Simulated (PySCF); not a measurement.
# GeH4 (germane) at TPSS/def2-TZVP

What is the vertical ionisation energy of GeH4 (germane) at TPSS/def2-TZVP? 

The calculation is run with PySCF 2.14.0.

3 further runs of the same task are left out: 3 set aside as unsound or not needed. Runs told in other sessions of the task aren't counted.

**Experimental background.**

All the values below are taken from reference works and serve as general checks on a calculation rather than fine tests.

The Ge-H bond length of the tetrahedral molecule is given as 1.5251 Å, from infrared and Raman spectroscopy [2], and as 1.527 Å [1]. The two differ by about 0.002 Å, so either can serve as the reference for a computed geometry.

The fundamentals from vibrational spectroscopy are ν1 (a1) at 2106 cm⁻¹, ν2 (e) at 930.9 cm⁻¹, ν3 (t2) at 2113.6 cm⁻¹ and ν4 (t2) at 819.3 cm⁻¹ [3]. The antisymmetric stretch is also listed at 2114 cm⁻¹ [1]. In these older values the two stretches lie about 8 cm⁻¹ apart; later high-resolution work puts them closer still, within roughly 1 cm⁻¹, so their order is a poor test of a harmonic calculation. Against a static calculation, zero-point motion lengthens the bond by roughly 0.01 Å, and anharmonicity lowers the stretching fundamentals by roughly 80 cm⁻¹ from their harmonic values.

Soft X-ray absorption shows Ge 3p excitation lines at 124.7 and 129.7 eV [4]. These compare with energies of core-excited states, not with ground-state orbital energies.

The ⁷³Ge NMR shift is −283.7 ppm relative to Me4Ge [5], probably measured in the liquid or in solution rather than in the gas, so it is only a rough guide for the free molecule; a computed counterpart needs the shielding of both molecules at the same level of theory.

Two energies call for caution. The proton affinity, for formation of GeH5⁺, is 166.2 kcal/mol from work of 1980 [6]; it is tied to the scale of its time, and the later scale is higher. The first ionisation potential is listed as 11.33 eV [6], an old onset value well above the adiabatic threshold of about 10.5 eV from later photoionisation work, and it is not a sound reference for an adiabatic calculation.

Sources

[1] a printed reference work, on XH stretching frequencies of simple hydrides
[2] a printed reference work, on gas-phase molecular structures, bond lengths and angles
[3] a printed reference work, on vibrational frequencies of small polyatomic molecules
[4] a printed reference work, on synchrotron absorption and photoionization spectroscopy of molecules
[5] a printed reference work, on NMR chemical shifts of germanium, tin and lead
[6] a printed reference work, on gas-phase ion energetics and ionization potentials

The runs below aren't set against these values.

**1. Starting point**

GeH4: 5 atoms, total charge 0, spin state singlet. As SMILES, `[GeH4]`. The coordinates come from a PBE0-D4/def2-TZVP relaxation.

Bond lengths: Ge1–H2 1.534 Å, Ge1–H3 1.534 Å, Ge1–H4 1.534 Å, Ge1–H5 1.534 Å. Angles: H2–Ge1–H3 109.5°, H2–Ge1–H4 109.5°, H2–Ge1–H5 109.5°, H3–Ge1–H4 109.5°, H3–Ge1–H5 109.5°, H4–Ge1–H5 109.5°.

**2. A single-point energy at TPSS/def2-TZVP**

The input, job.py:

```python
# [GeH4]
from pyscf import gto, dft

mol = gto.M(
    atom='''
Ge     0.000189     0.000189     0.000000
H      2.169595    -1.429200     1.286148
H     -2.340993    -0.056692     1.708690
H     -0.622098    -1.264416    -2.533367
H      0.793307     2.750307    -0.461282
''',
    max_memory=1860,
    unit='bohr',
    verbose=3,
    basis='def2-tzvp',
)

calc0 = dft.RKS(mol)
calc0.xc = 'tpss'
calc0.conv_tol = 1e-10
calc0.grids.level = 5
calc0.kernel()
if not calc0.converged:
    calc0 = calc0.newton().run(calc0.mo_coeff, calc0.mo_occ)

etot = calc0.e_tot
print(f'total energy: {etot:.8f} hartree')
```

Started as:

```console
$ OMP_NUM_THREADS=1 python job.py
```

The program printed:

```text
converged SCF energy = -2079.36778131476
total energy: -2079.36778131 hartree
```

Wall time 12 s (1 thread of Arm Neoverse V1, shared host); peak memory 0.37 GiB.

**3. The doublet cation at the same level**

The input, input.py:

```python
from pyscf import gto, dft

mol = gto.M(
    atom='''
Ge     0.000189     0.000189     0.000000
H      2.169595    -1.429200     1.286148
H     -2.340993    -0.056692     1.708690
H     -0.622098    -1.264416    -2.533367
H      0.793307     2.750307    -0.461282
''',
    max_memory=1860,
    verbose=3,
    charge=1,
    basis='def2-tzvp',
    unit='bohr',
    spin=1,
)

calc0 = dft.UKS(mol, xc='tpss')
calc0.conv_tol = 1e-10
calc0.grids.level = 5
calc0.kernel()
if not calc0.converged:
    calc0 = calc0.newton().run(calc0.mo_coeff, calc0.mo_occ)

etot = calc0.e_tot
print('E = %.10f Eh' % etot)
```

Started as:

```console
$ OMP_NUM_THREADS=1 python input.py
```

The program printed:

```text
converged SCF energy = -2078.9249308193  <S^2> = 0.75781982  2S+1 = 2.0078046
E = -2078.9249308193 Eh
```

Run time: 70 s. Hardware: 1 thread of Arm Neoverse V1, shared host; peak memory 0.42 GiB.

**4. Results**

Level: TPSS/def2-TZVP.

```
                                          quantity           value
                        singlet GeH4: total energy  -2079.36778 Eh
                       singlet GeH4: dipole moment          0.00 D
                         singlet GeH4: HOMO energy        -8.58 eV
                         singlet GeH4: LUMO energy         0.45 eV
                       singlet GeH4: HOMO–LUMO gap         9.03 eV
                      doublet cation: total energy  -2078.92493 Eh
doublet cation: HOMO energy (highest over α and β)       -15.72 eV
 doublet cation: LUMO energy (lowest over α and β)       -15.54 eV
                              doublet cation: ⟨S²⟩           0.758
vertical ionisation energy (to the doublet cation)       12.051 eV
```

What this shows: The vertical ionisation energy comes to 12.05 eV (1163 kJ/mol). The negative HOMO energy of the first species, 8.58 eV, lies 3.47 eV below that difference.
